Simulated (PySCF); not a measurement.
# tetrafluoroethene (C2F4): spin-spin couplings and electronic excitations at several levels of theory, part 2 of 2

PySCF 2.14.0. Atoms count from 0.

### Step 9. Ultraviolet spectrum: B3LYP/def2-SVPD

Job settings and geometry (Å):

```
{"job": {"kind": "uv", "xc": "B3LYP", "basis": "def2-SVPD", "ip": true}, "charge": 0, "multiplicity": 1}
F     -1.719087    -0.363644    -0.096705
C     -0.525173     0.076749    -0.401462
F     -0.469971     0.695095    -1.554028
C      0.533041    -0.087402     0.386524
F      0.478591    -0.705196     1.539207
F      1.726841     0.354027     0.081822
```

Level: TDDFT B3LYP/def2-SVPD, vertical, gas phase, core orbitals frozen in the response.

The log of the run:

```text
coarse grid: 6520 points
cycle   1  E = -475.0294034323  dE =  1.121e+00  |g| = 7.705e-01  |ddm| = 3.029e+00
cycle   2  E = -474.8755509070  dE =  1.539e-01  |g| = 1.250e+00  |ddm| = 1.570e+00
cycle   3  E = -475.1276757968  dE = -2.521e-01  |g| = 6.150e-02  |ddm| = 9.319e-01
cycle   4  E = -475.1282252622  dE = -5.495e-04  |g| = 1.258e-02  |ddm| = 6.057e-02
cycle   5  E = -475.1282521064  dE = -2.684e-05  |g| = 2.701e-03  |ddm| = 1.350e-02
cycle   6  E = -475.1282538232  dE = -1.717e-06  |g| = 2.635e-04  |ddm| = 3.072e-03
final grid: 68832 points
cycle   7  E = -475.1871093655  dE = -2.379e-05  |g| = 4.347e-03  |ddm| = 4.808e-02
cycle   8  E = -475.1871054295  dE =  3.936e-06  |g| = 6.614e-03  |ddm| = 6.761e-03
cycle   9  E = -475.1871121922  dE = -6.763e-06  |g| = 2.488e-04  |ddm| = 4.401e-03
cycle  10  E = -475.1871122038  dE = -1.158e-08  |g| = 5.653e-05  |ddm| = 3.083e-04
cycle  11  E = -475.1871122044  dE = -6.100e-10  |g| = 2.073e-05  |ddm| = 6.950e-05
converged SCF energy = -475.1871122044

Static polarisability (au): isotropic 29.194, principal 20.760 28.807 38.014

Singlet excitations
state   eV       nm        f      main configurations
  1   6.4365    192.6   0.01269   H->L 1.00
  2   6.9673    178.0   0.00000   H->L+3 0.96
  3   7.5346    164.6   0.00000   H->L+2 0.99
  4   8.2393    150.5   0.40251   H->L+1 0.96
  5   8.9521    138.5   0.00000   H->L+4 1.00
  6   9.4043    131.8   0.00000   H->L+6 0.96
  7   9.7511    127.1   0.00000   H->L+5 1.00
  8   9.8040    126.5   0.04579   H->L+7 0.99
  9  10.1215    122.5   0.02285   H->L+8 1.00
 10  10.2967    120.4   0.01916   H->L+9 1.00

Triplet excitations (Tamm-Dancoff, eV): 4.6608 6.1640 6.4555 7.1796
Vertical ionisation energy (delta-SCF) = 10.4201 eV
```

Run time: 17 s. Hardware: 1 thread of Arm Neoverse V1, shared host; peak memory 0.59 GiB.

This run: HOMO -7.50 eV, LUMO 0.02 eV; lowest singlet 6.44 eV.

### Step 10. TDDFT and polarisability: PBE0/def2-SVPD

Settings changed since step 9:

```diff
@@ -1,2 +1,2 @@
-{"job": {"kind": "uv", "xc": "B3LYP", "basis": "def2-SVPD", "ip": true}, "charge": 0, "multiplicity": 1}
+{"job": {"kind": "uv", "xc": "PBE0", "basis": "def2-SVPD", "ip": true}, "charge": 0, "multiplicity": 1}
 F     -1.719087    -0.363644    -0.096705
```

Method: TDDFT PBE0/def2-SVPD, vertical, gas phase, core orbitals frozen in the response.

The log of the run:

```text
coarse grid: 6520 points
cycle   1  E = -474.5738293444  dE =  1.134e+00  |g| = 7.383e-01  |ddm| = 3.059e+00
cycle   2  E = -474.4684990383  dE =  1.053e-01  |g| = 1.098e+00  |ddm| = 1.436e+00
cycle   3  E = -474.6660212782  dE = -1.975e-01  |g| = 6.392e-02  |ddm| = 8.400e-01
cycle   4  E = -474.6666146205  dE = -5.933e-04  |g| = 1.221e-02  |ddm| = 6.158e-02
cycle   5  E = -474.6666417854  dE = -2.716e-05  |g| = 2.139e-03  |ddm| = 1.280e-02
cycle   6  E = -474.6666428355  dE = -1.050e-06  |g| = 2.186e-04  |ddm| = 2.551e-03
final grid: 68832 points
cycle   7  E = -474.7267417884  dE = -1.953e-05  |g| = 4.680e-03  |ddm| = 5.030e-02
cycle   8  E = -474.7267376495  dE =  4.139e-06  |g| = 6.947e-03  |ddm| = 8.268e-03
cycle   9  E = -474.7267455935  dE = -7.944e-06  |g| = 2.034e-04  |ddm| = 4.829e-03
cycle  10  E = -474.7267456010  dE = -7.552e-09  |g| = 5.430e-05  |ddm| = 2.895e-04
cycle  11  E = -474.7267456016  dE = -5.889e-10  |g| = 1.024e-05  |ddm| = 6.410e-05
converged SCF energy = -474.7267456016

Static polarisability (au): isotropic 28.896, principal 20.681 28.438 37.569

Singlet excitations
state   eV       nm        f      main configurations
  1   6.6694    185.9   0.01480   H->L 0.99
  2   7.0456    176.0   0.00000   H->L+3 0.94
  3   7.7964    159.0   0.00000   H->L+2 0.98
  4   8.3672    148.2   0.41069   H->L+1 0.96
  5   9.2152    134.5   0.00000   H->L+4 1.00
  6   9.6585    128.4   0.00000   H->L+5 0.95
  7  10.0764    123.0   0.05195   H->L+7 0.98
  8  10.0964    122.8   0.00002   H->L+6 1.00
  9  10.3941    119.3   0.02492   H->L+8 0.99
 10  10.5792    117.2   0.00000   H->L+11 0.97

Triplet excitations (Tamm-Dancoff, eV): 4.6296 6.3582 6.4430 7.3729
Vertical ionisation energy (delta-SCF) = 10.3540 eV
```

Wall time 16 s (1 thread of Arm Neoverse V1, shared host); peak memory 0.58 GiB.

In short: HOMO -7.69 eV, LUMO 0.37 eV; lowest singlet 6.67 eV.

### Step 11. TDDFT and polarisability: BHandHLYP/def2-SVPD

Settings changed since step 10:

```diff
@@ -1,2 +1,2 @@
-{"job": {"kind": "uv", "xc": "PBE0", "basis": "def2-SVPD", "ip": true}, "charge": 0, "multiplicity": 1}
+{"job": {"kind": "uv", "xc": "BHandHLYP", "basis": "def2-SVPD", "ip": true}, "charge": 0, "multiplicity": 1}
 F     -1.719087    -0.363644    -0.096705
```

Method: TDDFT BHandHLYP/def2-SVPD, vertical, gas phase, core orbitals frozen in the response.

The log of the run:

```text
coarse grid: 6520 points
cycle   1  E = -474.8252609060  dE =  1.217e+00  |g| = 8.234e-01  |ddm| = 2.950e+00
cycle   2  E = -474.8119895356  dE =  1.327e-02  |g| = 9.075e-01  |ddm| = 1.379e+00
cycle   3  E = -474.9475002352  dE = -1.355e-01  |g| = 7.253e-02  |ddm| = 6.888e-01
cycle   4  E = -474.9482931993  dE = -7.930e-04  |g| = 1.459e-02  |ddm| = 7.122e-02
cycle   5  E = -474.9483424071  dE = -4.921e-05  |g| = 1.634e-03  |ddm| = 1.661e-02
cycle   6  E = -474.9483432880  dE = -8.809e-07  |g| = 3.197e-04  |ddm| = 2.710e-03
final grid: 68832 points
cycle   7  E = -474.9872484668  dE = -1.138e-05  |g| = 2.369e-03  |ddm| = 3.397e-02
cycle   8  E = -474.9872484418  dE =  2.503e-08  |g| = 2.466e-03  |ddm| = 3.610e-03
cycle   9  E = -474.9872493637  dE = -9.219e-07  |g| = 1.498e-04  |ddm| = 1.653e-03
cycle  10  E = -474.9872493690  dE = -5.315e-09  |g| = 4.312e-05  |ddm| = 2.425e-04
cycle  11  E = -474.9872493695  dE = -4.837e-10  |g| = 6.907e-06  |ddm| = 5.904e-05
converged SCF energy = -474.9872493695

Static polarisability (au): isotropic 27.876, principal 20.030 27.050 36.549

Singlet excitations
state   eV       nm        f      main configurations
  1   7.0493    175.9   0.02137   H->L 0.97
  2   7.3540    168.6   0.00000   H->L+3 0.74, H->L+8 0.25
  3   8.3277    148.9   0.00002   H->L+2 0.95
  4   8.5830    144.5   0.45342   H->L+1 0.97
  5   9.6135    129.0   0.00000   H->L+4 0.99
  6  10.1885    121.7   0.00000   H->L+8 0.72, H->L+3 0.25
  7  10.6331    116.6   0.06255   H->L+6 0.92
  8  10.7065    115.8   0.00000   H->L+5 0.99
  9  10.8977    113.8   0.02426   H->L+7 0.94
 10  11.1044    111.7   0.02228   H->L+9 0.99

Triplet excitations (Tamm-Dancoff, eV): 4.5486 6.7055 6.7827 7.8813
Vertical ionisation energy (delta-SCF) = 10.5670 eV
```

It took 17 s on 1 thread of Arm Neoverse V1, shared host; peak memory 0.59 GiB.

In short: HOMO -9.10 eV, LUMO 0.75 eV; lowest singlet 7.05 eV.

### Step 12. TDDFT and polarisability: CAM-B3LYP/def2-SVPD

Settings changed since step 11:

```diff
@@ -1,2 +1,2 @@
-{"job": {"kind": "uv", "xc": "BHandHLYP", "basis": "def2-SVPD", "ip": true}, "charge": 0, "multiplicity": 1}
+{"job": {"kind": "uv", "xc": "CAM-B3LYP", "basis": "def2-SVPD", "ip": true}, "charge": 0, "multiplicity": 1}
 F     -1.719087    -0.363644    -0.096705
```

With the program's defaults for keys left out, this is: TDDFT CAM-B3LYP/def2-SVPD, vertical, gas phase, core orbitals frozen in the response.

The log of the run:

```text
coarse grid: 6520 points
cycle   1  E = -474.8782320379  dE =  1.199e+00  |g| = 8.396e-01  |ddm| = 2.940e+00
cycle   2  E = -474.8256506286  dE =  5.258e-02  |g| = 1.059e+00  |ddm| = 1.497e+00
cycle   3  E = -475.0042383384  dE = -1.786e-01  |g| = 7.515e-02  |ddm| = 7.540e-01
cycle   4  E = -475.0050661173  dE = -8.278e-04  |g| = 1.340e-02  |ddm| = 6.613e-02
cycle   5  E = -475.0051060619  dE = -3.994e-05  |g| = 2.132e-03  |ddm| = 1.824e-02
cycle   6  E = -475.0051073241  dE = -1.262e-06  |g| = 2.689e-04  |ddm| = 3.411e-03
final grid: 68832 points
cycle   7  E = -475.0649540774  dE = -2.056e-05  |g| = 3.412e-03  |ddm| = 3.572e-02
cycle   8  E = -475.0649533761  dE =  7.014e-07  |g| = 4.065e-03  |ddm| = 4.812e-03
cycle   9  E = -475.0649558269  dE = -2.451e-06  |g| = 1.949e-04  |ddm| = 2.513e-03
cycle  10  E = -475.0649558345  dE = -7.637e-09  |g| = 5.647e-05  |ddm| = 2.923e-04
cycle  11  E = -475.0649558353  dE = -8.090e-10  |g| = 8.790e-06  |ddm| = 8.053e-05
converged SCF energy = -475.0649558353

Static polarisability (au): isotropic 29.004, principal 20.655 28.458 37.897

Singlet excitations
state   eV       nm        f      main configurations
  1   6.6789    185.6   0.01481   H->L 0.97
  2   7.0830    175.0   0.00000   H->L+3 0.82, H->L+7 0.17
  3   7.9559    155.8   0.00001   H->L+2 0.95
  4   8.2948    149.5   0.42039   H->L+1 0.96
  5   9.2484    134.1   0.00000   H->L+4 0.99
  6   9.8079    126.4   0.00000   H->L+7 0.80, H->L+3 0.17
  7  10.2800    120.6   0.05169   H->L+6 0.94
  8  10.3721    119.5   0.00000   H->L+5 0.98
  9  10.5246    117.8   0.02409   H->L+8 0.95
 10  10.7416    115.4   0.01951   H->L+9 0.99

Triplet excitations (Tamm-Dancoff, eV): 4.5793 6.3774 6.5382 7.5405
Vertical ionisation energy (delta-SCF) = 10.5186 eV
```

It took 19 s on 1 thread of Arm Neoverse V1, shared host; peak memory 0.61 GiB.

This run: HOMO -9.17 eV, LUMO 0.90 eV; lowest singlet 6.68 eV.

### Step 13. Comparing the runs: spin-spin couplings

Couplings (Hz), each a mean over the pairs like the one named, with basis size and wall time:

```csv
run,F0–C1,C1–C3,F0–F5,F0–F4,F0–C3,F0–F2,functions,time
B3LYP/def2-TZVP,-382.5,218.5,-145.2,98.5,52.4,-3.1,186,21 s
B3LYP/cc-pVTZ,-339.1,267.4,-140.9,103.1,42.6,0.8,180,20 s
B3LYP/6-31G*,-220.2,198.9,-109.4,109.5,50.7,112.7,84,7.2 s
```

### Step 14. Side by side: electronic excitations

Excitations and ground-state properties, with basis size and wall time:

```csv
run,lowest singlet (eV),brightest (eV),f,gap (eV),α (Å³),μ (D),functions,time
HF/def2-SVPD,7.76,9.00,0.530,13.27,3.95,0.00,132,4.7 s
LDA/def2-SVPD,6.16,7.98,0.357,5.66,4.49,0.00,132,12 s
PBE/def2-SVPD,5.97,8.01,0.360,5.75,4.50,0.00,132,18 s
B3LYP/def2-SVPD,6.44,8.24,0.403,7.52,4.33,0.00,132,17 s
PBE0/def2-SVPD,6.67,8.37,0.411,8.06,4.28,0.00,132,16 s
BHandHLYP/def2-SVPD,7.05,8.58,0.453,9.85,4.13,0.00,132,17 s
CAM-B3LYP/def2-SVPD,6.68,8.29,0.420,10.07,4.30,0.00,132,19 s
```

### Step 15. Outcome

What follows sums up all 2 parts.

| quantity | value |
| --- | --- |
| point group | D2h |
| rotational constants (main isotopes) | 5.54, 3.25, 2.05 GHz |
| largest coupling of the table (B3LYP/def2-TZVP) | ¹J(F,C) F0–C1, -382.5 Hz |
| lowest singlet (HF/def2-SVPD) | 7.76 eV (160 nm), f = 0.041 |
| brightest single state of those computed | state 3, 9.00 eV, f = 0.530 |
| lowest triplet | 4.17 eV |
| vertical ionisation energy (ΔSCF) | 9.85 eV |
| range of J(F0,C1), mean over like pairs | -382.5 to -220.2 Hz |
| range of the lowest singlet | 5.97 to 7.76 eV |

Single values in the summary come from the first run of each kind that ended normally (B3LYP/def2-TZVP; HF/def2-SVPD), which need not be the best level. Over 6 steps the energy fell by 0.063 eV; of the close pairs, C1–C3 changed most, 1.366 to 1.330 Å. No frequency check was run at this level, so the end point may be a saddle. In the run at B3LYP/def2-TZVP, the largest coupling of the table is F0–C1 (mean over like pairs), -382.5 Hz, of which the Fermi-contact term gives -360.2 Hz. Density functionals describe couplings to fluorine poorly, F–F couplings above all, so those rows are rough. The first singlet state (HOMO→LUMO 0.88) lies at 7.76 eV and is weak; of the 10 states computed, the strongest absorption comes from state 3 at 9.00 eV. The lowest triplet lies 3.59 eV below the lowest singlet (triplets in Tamm-Dancoff, singlets in full TDDFT). At HF/def2-SVPD, the highest states lie near or above the ionisation energy, where they hang on the basis. The orbital energy would give 11.04 eV for ionisation, ΔSCF gives 9.85 eV. The coupling F0–C1, as a mean over pairs of its kind, runs from -382.5 Hz (B3LYP/def2-TZVP) to -220.2 Hz (B3LYP/6-31G*). The lowest singlet runs from 5.97 eV (PBE/def2-SVPD) to 7.76 eV (HF/def2-SVPD), while the orbital gap spans 5.66 to 13.27 eV: the excitation energy moves far less from run to run than the orbital gap does. The lowest state need not be the same one in every run. Couplings from bases without tight functions are rough.
